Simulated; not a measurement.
**ClH: composite energy at a relaxed geometry from a Python script**

Wanted for ClH: a composite energy at a relaxed geometry. SMILES: Cl.

Program: an electronic-structure code, driven from Python. The levels of theory stand in the script. These are calculated values, not measurements.

**Experimental background.**

A printed reference work, textbook reports, for the gas of ClH: rotational constant 10.59 cm⁻¹.

The results are compared with them further down.

## 1. Starting point

Bond lengths: Cl1–H2 1.277 Å.

The script holds or builds the structure itself.

## 2. The code

clh_composite.py reads:

```python
# -*- coding: utf-8 -*-
import itertools

import dft
from ase import Atoms
from ase.data import atomic_numbers, covalent_radii
import numpy as np

atoms = Atoms(['Cl', 'H'], positions=[
    [0.54521, -0.17826, 0.28035],
    [-0.54521, 0.17826, -0.28035],
])
geometry = dft.Crystal.molecule_from_ase(atoms)

base = (
    geometry.calculation()
    .basis(gaussian='def2-SVP')
    .functional('pbe0')
)
symbols = [site.symbol for site in geometry.cartesian_sites]
start = np.array([site.position_ang for site in geometry.cartesian_sites], dtype=float)
rep = base.relax(force_tolerance=0.01).run(threads=1).report
end = np.array(rep['positions_ang'])
radius = [covalent_radii[atomic_numbers[s]] for s in symbols]
span = lambda where, i, j: np.linalg.norm(where[i] - where[j])
bonded = [(i, j) for i, j in itertools.combinations(range(len(symbols)), 2) if min(span(start, i, j), span(end, i, j)) < 1.2 * (radius[i] + radius[j])]
print('pair        before    after (A)')
for i, j in bonded:
    print(f'{symbols[i]}{i}-{symbols[j]}{j}'.ljust(10), f'{span(start, i, j):8.4f} {span(end, i, j):8.4f}')

minimum = dft.Crystal.molecule()
for symbol, place in zip(symbols, end):
    minimum = minimum.atom(symbol, place.tolist())
at_minimum = minimum.calculation()
level = lambda method, basis: at_minimum.basis(gaussian=basis).correlation(method).run(threads=1).report
small, large, cluster = level('mp2', 'cc-pVDZ'), level('mp2', 'cc-pVTZ'), level('ccsd_t', 'cc-pVDZ')
corr = lambda each: (each['free_energy_ev'] - each['reference_energy_ev']) / 27.211386246
mp2_limit = (27 * corr(large) - 8 * corr(small)) / 19
pieces = {'HF / cc-pVTZ': large['reference_energy_ev'] / 27.211386246, 'MP2 correlation, DZ-TZ limit': mp2_limit, 'CCSD(T) - MP2 / cc-pVDZ': corr(cluster) - corr(small)}
for name, value in pieces.items():
    print(f'{name:32s} {value:14.6f} Ha')
print(f'{"sum":32s} {sum(pieces.values()):14.6f} Ha')
print('T1 diagnostic', round(cluster['correlation']['coupled_cluster']['t1_diagnostic'], 4))
```

## 3. The calls as engine input

The engine receives this input (first run):

```yaml
crystal:
  periodic: [false, false, false]
  atoms:
    - { symbol: Cl, position_ang: [0.54521, -0.17826, 0.28035] }
    - { symbol: H, position_ang: [-0.54521, 0.17826, -0.28035] }
basis:
  gaussian:
    orbitals: def2-SVP
hamiltonian:
  xc: pbe0
relax:
  f_tol: 0.01
```

## 4. Launch

Command:

```console
$ python clh_composite.py
```

The log of the run:

```text
pair        before    after (A)
Cl0-H1       1.2769   1.2851
HF / cc-pVTZ                        -460.106652 Ha
MP2 correlation, DZ-TZ limit          -0.226420 Ha
CCSD(T) - MP2 / cc-pVDZ               -0.018797 Ha
sum                                 -460.351868 Ha
T1 diagnostic 0.0046
```

Run time: 1.7 s. Hardware: 1 thread of Arm Neoverse V1, shared host; peak memory 0.15 GiB.

## 5. The relaxation of run 0, step by step

The steps of the relaxation:

```csv
step,energy from step 1 (eV),largest force component (eV/Å)
1,0.0000,0.2349
2,-0.0010,0.0902
3,-0.0011,0.0012
```

Step 1 is the start.

Before: Bond lengths: Cl1–H2 1.277 Å.

After: Bond lengths: Cl1–H2 1.285 Å.

Run 0 is this relaxation; the runs after it count from 1.

## 6. Run by run

The 3 runs, in the order started:

```
run    basis  method  energy (eV)  iterations in all  CPU time (s)
  1  cc-pVDZ     mp2  -12523.6548                 12          0.08
  2  cc-pVTZ     mp2  -12525.6559                 11          0.11
  3  cc-pVDZ  ccsd_t  -12524.1663                 17          0.15
```

## 7. Outcome

| quantity | value |
| --- | --- |
| T1 diagnostic | 0.0046 |
| composite energy | -460.351868 Ha |
| runs compared | 3 |

In words: All 3 runs converged (11 to 17 cycles). A T1 diagnostic under about 0.02 supports a single-reference treatment, as here. The relaxed geometry gives a rotational constant B of 10.421 cm⁻¹ for the commonest isotopes; measured is 10.59 cm⁻¹ (a printed reference work, textbook), a miss of -1.6 %. Run 0: The relaxation took 2 moves; the largest shift is 0.004 Å. The start was already close to the minimum. What to keep in mind:
- The sum leaves out core correlation, relativity, the Hartree-Fock basis error and zero-point energy; a DZ-TZ extrapolation is rough.
- Inner cores stay frozen, so this is valence correlation.
- For Al to Cl the sets with a tight d function, cc-pV(X+d)Z, are usual.
